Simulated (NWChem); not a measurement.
# BCl3 (boron trichloride): PBE/pcseg-0

What is the vertical ionisation energy of BCl3 (boron trichloride) at PBE/pcseg-0? 

The calculation is run with NWChem 7.3.0.

**Experimental background.**

Boron trichloride is a planar, trigonal molecule (D₃h) in which three equal B–Cl σ bonds are supplemented by π donation from chlorine into the otherwise empty boron p orbital.

The bond length from gas electron diffraction is 1.742 Å [6]. An older compiled value, 1.72 ± 0.01 Å [5], is short against the modern distance of about 1.74 Å, and the diffraction value is to be preferred. Being averaged over vibration, the latter exceeds the equilibrium distance by some thousandths of an ångström, which matters at the precision quoted.

The π system and the chlorine lone pairs appear in compiled ultraviolet photoelectron data for the gas. The first ionisation, from the in-plane lone-pair orbital 1a₂′, has an adiabatic energy of 11.64 ± 0.02 eV and a vertical energy of 11.73 ± 0.01 eV [4]. For the band assigned to 1e″, the out-of-plane lone pairs, the corresponding energies are 12.19 ± 0.04 and 12.39 ± 0.02 eV [4]; this assignment is disputed, and another study gives the band to the in-plane orbital 3e′. The π-bonding orbital 1a₂″ follows at 14.22 ± 0.02 eV adiabatic and 14.42 ± 0.01 eV vertical [4]. The vertical energies are the ones to set beside a calculation that keeps the cation at the neutral geometry; the adiabatic ones call for a relaxed cation.

The strength of the bonds is reflected in the enthalpy of formation of the gas from the elements, compiled as −96.5 kcal/mol at 298 K [1, 2]. The value of −403.76 kJ/mol in another reference work [3] is the same figure in other units, so the three entries are best counted as one.

Sources

[1] a printed reference work, on thermochemical data for barium, beryllium, bismuth, boron compounds
[2] a printed reference work, on standard thermodynamic properties of inorganic and organic compounds
[3] a printed reference work, on standard thermodynamic data of inorganic and organic substances
[4] a printed reference work, on ultraviolet photoelectron ionization energies of small molecules
[5] a printed reference work, on bond lengths and angles of inorganic molecules
[6] a printed reference work, on gas-phase structures of small inorganic molecules

This is context; the session makes no direct comparison.

## 1. The system as given

BCl3: 4 atoms, total charge 0, spin state singlet. As SMILES, `ClB(Cl)Cl`. The shape is that of a PBE0-D4/def2-TZVP optimisation.

Bond lengths: Cl1–B2 1.737 Å, B2–Cl3 1.737 Å, B2–Cl4 1.737 Å. Angles: Cl1–B2–Cl3 120.0°, Cl1–B2–Cl4 120.0°, Cl3–B2–Cl4 120.0°.

## 2. The energy at PBE/pcseg-0

Contents of m1.nw:

```
start m1
memory stack 880 mb heap 220 mb global 1100 mb

geometry noautosym nocenter noautoz
   Cl   -0.257920    0.516440    1.638340
   B     0.000000    0.000000   -0.000010
   Cl    0.942010   -1.423060   -0.324000
   Cl   -0.684100    0.906610   -1.314320
end

basis spherical bse
   Cl library pcseg-0
   B library pcseg-0
end

dft
   xc xpbe96 cpbe96
   grid fine
   convergence energy 1e-08
   iterations 100
   mulliken
   noprint "final vectors analysis"
end

task dft energy
```

The run is started by

```
$ nwchem m1.nw > m1.out
```

Standard output, shortened:

```text
[...]
          Wavefunction type:  closed shell.
          No. of atoms     :     4
          No. of electrons :    56
[...]
          Charge           :     0
          Spin multiplicity:     1
[...]
          AO basis - number of functions:    48
[...]
              XC Information
              --------------
          PerdewBurkeErnzerhof Exchange Functional  1.000
            Perdew 1991 LDA Correlation Functional  1.000 local
           PerdewBurkeErnz. Correlation Functional  1.000 non-local
[...]
 d= 0,ls=0.0,diis     1  -1403.1409312257 -1.63D+03  4.56D-02  9.44D-01     0.4
[...]
 d= 0,ls=0.0,diis     7  -1403.2714385773 -1.77D-09  1.22D-06  3.67D-10     1.6
         Total DFT energy =    -1403.271438577331
      One electron energy =    -2394.285165308394
           Coulomb energy =      848.924445476813
    Exchange-Corr. energy =      -88.083897172305
 Nuclear repulsion energy =      230.173178426555
[...]
      Total Density - Mulliken Population Analysis
     ---------------------------------------------
    Atom       Charge   Shell Charges
 -----------   ------   -------------------------------------------------------
    1 Cl  17    17.09   2.00  2.00  1.15  0.83  5.88  2.01  3.22
    2 B    5     4.73   1.98  0.82 -0.04  1.18  0.80
    3 Cl  17    17.09   2.00  2.00  1.15  0.83  5.88  2.01  3.22
    4 Cl  17    17.09   2.00  2.00  1.15  0.83  5.88  2.01  3.22
[...]
```

Wall time 2.1 s (1 thread of Intel Xeon 6975P-C (Granite Rapids), shared host); peak memory 0.11 GiB.

## 3. The doublet cation, same level

Contents of mol.nw:

```
start mol
memory 2200 mb
charge 1

geometry noautosym nocenter noautoz
  Cl    -0.257920     0.516440     1.638340
  B      0.000000     0.000000    -0.000010
  Cl     0.942010    -1.423060    -0.324000
  Cl    -0.684100     0.906610    -1.314320
end

basis spherical bse
  Cl library pcseg-0
  B library pcseg-0
end

dft
  xc xpbe96 cpbe96
  mult 2
  grid fine
  convergence energy 1e-08
  iterations 100
  mulliken
  noprint "final vectors analysis"
end

task dft
```

The run is started by

```
$ nwchem mol.nw > mol.out
```

Standard output, shortened:

```text
[...]
          Wavefunction type:  spin polarized.
          No. of atoms     :     4
          No. of electrons :    55
[...]
          Charge           :     1
          Spin multiplicity:     2
[...]
          AO basis - number of functions:    48
[...]
              XC Information
              --------------
          PerdewBurkeErnzerhof Exchange Functional  1.000
            Perdew 1991 LDA Correlation Functional  1.000 local
           PerdewBurkeErnz. Correlation Functional  1.000 non-local
[...]
 d= 0,ls=0.0,diis     1  -1402.6963596801 -1.63D+03  2.56D-02  4.63D-01     0.4
[...]
 d= 0,ls=0.0,diis    11  -1402.8558296760 -3.98D-09  4.19D-07  5.36D-11     3.7
[...]
         Total DFT energy =    -1402.855829676025
      One electron energy =    -2379.416593265072
           Coulomb energy =      834.072312098211
    Exchange-Corr. energy =      -87.684726935719
 Nuclear repulsion energy =      230.173178426555
[...]
      Total Density - Mulliken Population Analysis
     ---------------------------------------------
    Atom       Charge   Shell Charges
 -----------   ------   -------------------------------------------------------
    1 Cl  17    16.78   2.00  2.00  1.21  0.79  5.88  1.99  2.91
    2 B    5     4.67   1.98  0.84 -0.08  1.20  0.73
    3 Cl  17    16.78   2.00  2.00  1.21  0.79  5.88  1.99  2.91
    4 Cl  17    16.78   2.00  2.00  1.21  0.79  5.88  1.99  2.91
[...]
      <S2> =      0.7509 (Exact =     0.7500)
[...]
```

It took 4.2 s on 1 thread of Intel Xeon 6975P-C (Granite Rapids), shared host; peak memory 0.11 GiB.

## 4. What came out

Level: PBE/pcseg-0.

| quantity | value |
| --- | --- |
| singlet BCl3: total energy | -1403.27144 Eh |
| singlet BCl3: dipole moment | 0.00 D |
| doublet cation: total energy | -1402.85583 Eh |
| doublet cation: ⟨S²⟩ | 0.751 |
| vertical ionisation energy (to the doublet cation) | 11.309 eV |

In words: The vertical ionisation energy comes to 11.31 eV (261 kcal/mol). Mulliken charges (singlet BCl3) run from -0.09 on Cl1 to +0.27 on B2.
